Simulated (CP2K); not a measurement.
**PO (Phosphorus monoxide) at DFTB2**

Aim: the vertical doublet–quartet gap of PO (Phosphorus monoxide) at DFTB2, from 2 runs. 

The results are computed with CP2K 2026.2.

11 further runs of the same task are left out: 7 that didn't finish, 4 set aside as unsound or not needed.

**What is known from experiment.**

Q: How long is the bond?
A: Ultraviolet spectroscopy gives an equilibrium length $r_e = 1.4759$ Å [6]. An older compiled distance is $147.4$ pm [5]. Another old value, $1.449$ Å [4], is too short: it disagrees with the rotational constant below, whereas $1.4759$ Å fits it.

Q: What is the rotational constant?
A: For $^{31}\mathrm{P}^{16}\mathrm{O}$ in its $X\,^2\Pi$ ground state, the compiled $B_e$ is $0.7337$ cm$^{-1}$ [1].

Q: How far is the ground state split?
A: The two components of $X\,^2\Pi$ lie $223.8$ cm$^{-1}$ apart, an old value read from the heads of electronic bands [8].

Q: How strongly does PO bind an electron?
A: Compiled electron affinities of the neutral radical are $1.092$ eV [3] and $1.11$ eV [2], the latter being the older value. Spin-orbit coupling lowers neutral PO by half the doublet splitting, so a calculation without it overestimates the affinity by roughly $0.01$ eV on this account.

Q: How strong is the bond?
A: The compiled bond energy is $141$ kcal/mol [7]. Zero-point vibration takes up roughly $2$ kcal/mol of the well depth, so a static calculation should give a larger figure than a dissociation energy counted from the lowest vibrational level.

Sources

[1] a printed reference work, on spectroscopic constants of diatomic molecules
[2] a printed reference work, on molecular dipole moments, polarizabilities and electron affinities
[3] a printed reference work, on electron affinities of atoms and small molecules
[4] a printed reference work, on dissociation energies and lengths of chemical bonds
[5] a printed reference work, on bond energies and lengths of gaseous monoxides
[6] a printed reference work, on gas-phase molecular structures of inorganic molecules
[7] a printed reference work, on lone pairs, electronegativity and diatomic bond energies
[8] a printed reference work, on spectroscopic constants of diatomic molecules

The runs below aren't set against these values.

### 1 The system as given

The species is PO (2 atoms), meant as a doublet with charge 0. As SMILES, `O=[P]`. The coordinates come from a PBE0-D4/def2-TZVP relaxation.

Bond lengths: O1–P2 1.474 Å.

### 2 The energy at DFTB2

The input, molecule.xyz:

```xyz
2

O      0.000000     0.000000    -0.009450
P      0.000000     0.000000     1.464540
```

The input, run.inp:

```
&global
  project_name run
  run_type ENERGY
  print_level MEDIUM
&end
&force_eval
  method QS
  &dft
    charge 0
    multiplicity 2
    uks T
    &qs
      method DFTB
      eps_default 1.0E-10
      &dftb
        self_consistent T
        &parameter
          param_file_path DFTB/scc
          param_file_name scc_parameter
          uff_force_field uff_table
        &end
      &end
    &end
    &poisson
      periodic NONE
      poisson_solver ANALYTIC
    &end
    &scf
      scf_guess ATOMIC
      eps_scf 1.0E-06
      max_scf 30
      &ot ON
        minimizer DIIS
        preconditioner FULL_ALL
      &end
      &outer_scf
        eps_scf 1.0E-06
        max_scf 10
      &end
    &end
    &print
      &moments
        periodic F
        reference COM
        max_moment 1
      &end
      &mo_cubes
        nlumo 1
        nhomo -1
        write_cube F
      &end
      &hirshfeld OFF
      &end
    &end
  &end
  &subsys
    &cell
      abc [angstrom] 8 8 9.5
      periodic NONE
    &end
    &topology
      coord_file_name molecule.xyz
      coord_file_format XYZ
      &center_coordinates
      &end
    &end
  &end
&end
```

Started as:

```bash
OMP_NUM_THREADS=1 cp2k.psmp -i run.inp -o run.out
```

Standard output:

```text
CP2K| version string:                                       CP2K version 2026.2
[...]
 GLOBAL| Method name                                                        CP2K
[...]
 GLOBAL| Run type                                                         ENERGY
[...]
                             - Atoms:                                          2
[...]
                             - Spherical basis functions:                     13
[...]
 Number of electrons:                                                          6
[...]
     1 OT DIIS     0.15E+00    0.0     0.25019956        -3.4400877981 -3.44E+00
[...]
     3 OT DIIS     0.15E+00    0.0     0.00000006        -5.0842344590 -8.11E-11
  *** SCF run converged in     3 steps ***
[...]
 TB_DIPOLE| Moment [Debye]          0.00000000       0.00000000       1.00754659
 TB_DIPOLE| Derivative [a.u.]       0.00000000       0.00000000       0.00000000
 *** WARNING in qs_scf_post_tb.F:608 :: Printing of MO cube files not ***
 *** implemented for TB methods.                                      ***
 ENERGY| Total FORCE_EVAL ( QS ) energy [hartree]             -5.084234459037170
[...]
```

Run time: 0.77 s. Hardware: 1 thread of Arm Neoverse V1, shared host.

### 3 The quartet at the same level

molecule.xyz is that of step 2.

The input, gas.inp:

```
&GLOBAL
    PROJECT gas
    RUN_TYPE ENERGY
    PRINT_LEVEL MEDIUM
&END

&FORCE_EVAL
    METHOD Quickstep
    &DFT
        MULTIPLICITY 4
        UNRESTRICTED_KOHN_SHAM T
        &QS
            METHOD DFTB
            EPS_DEFAULT 1.0E-10
            &DFTB
                SELF_CONSISTENT T
                &PARAMETER
                    PARAM_FILE_PATH DFTB/scc
                    PARAM_FILE_NAME scc_parameter
                    UFF_FORCE_FIELD uff_table
                &END
            &END
        &END
        # isolated system
        &POISSON
            PERIODIC NONE
            POISSON_SOLVER ANALYTIC
        &END
        &SCF
            SCF_GUESS ATOMIC
            EPS_SCF 1.0E-06
            MAX_SCF 30
            &OT
                MINIMIZER DIIS
                PRECONDITIONER FULL_ALL
            &END
            &OUTER_SCF
                EPS_SCF 1.0E-06
                MAX_SCF 10
            &END
        &END
        &PRINT
            &MOMENTS
                PERIODIC F
                REFERENCE COM
                MAX_MOMENT 1
            &END
            &MO_CUBES
                NLUMO 1
                NHOMO -1
                WRITE_CUBE F
            &END
            &HIRSHFELD OFF
            &END
        &END
    &END
    # structure
    &SUBSYS
        &CELL
            ABC 8 8 9.5
            PERIODIC NONE
        &END
        &TOPOLOGY
            COORD_FILE_NAME molecule.xyz
            COORD_FILE_FORMAT XYZ
            &CENTER_COORDINATES
            &END
        &END
    &END
&END
```

Started as:

```bash
OMP_NUM_THREADS=1 cp2k.psmp -i gas.inp -o gas.out
```

Standard output:

```text
CP2K| version string:                                       CP2K version 2026.2
[...]
 GLOBAL| Method name                                                        CP2K
[...]
 GLOBAL| Run type                                                         ENERGY
[...]
                             - Atoms:                                          2
[...]
                             - Spherical basis functions:                     13
[...]
 Number of electrons:                                                          7
[...]
     1 OT DIIS     0.15E+00    0.0     0.25751632        -3.3534889425 -3.35E+00
[...]
     5 OT DIIS     0.15E+00    0.0     5.3196E-09        -4.9138980988 -2.08E-09
  *** SCF run converged in     5 steps ***
[...]
 TB_DIPOLE| Moment [Debye]          0.00000000       0.00000000       0.17871854
 TB_DIPOLE| Derivative [a.u.]       0.00000000       0.00000000       0.00000000
 *** WARNING in qs_scf_post_tb.F:608 :: Printing of MO cube files not ***
 *** implemented for TB methods.                                      ***
 ENERGY| Total FORCE_EVAL ( QS ) energy [hartree]             -4.913898098793521
[...]
```

Run time: 0.77 s. Hardware: 1 thread of Arm Neoverse V1, shared host.

### 4 Summary of results

At DFTB2:

| quantity | value |
| --- | --- |
| doublet: total energy | -5.08423 Eh |
| doublet: dipole moment (from atomic charges alone) | 1.01 D |
| quartet: total energy | -4.91390 Eh |
| quartet: dipole moment (from atomic charges alone) | 0.18 D |
| vertical energy of the quartet above the doublet | 4.635 eV |

**Reading.** The method runs without spin polarisation, so open shells lack the exchange term that lowers high spin: such gaps come out too high and can have the wrong sign. At this shape the quartet lies 4.64 eV (107 kcal/mol) above the doublet. The dipole (doublet) comes from point charges on the atoms alone, without atomic dipoles, so it is partial. The dipole (quartet) comes from point charges on the atoms alone, without atomic dipoles, so it is partial.
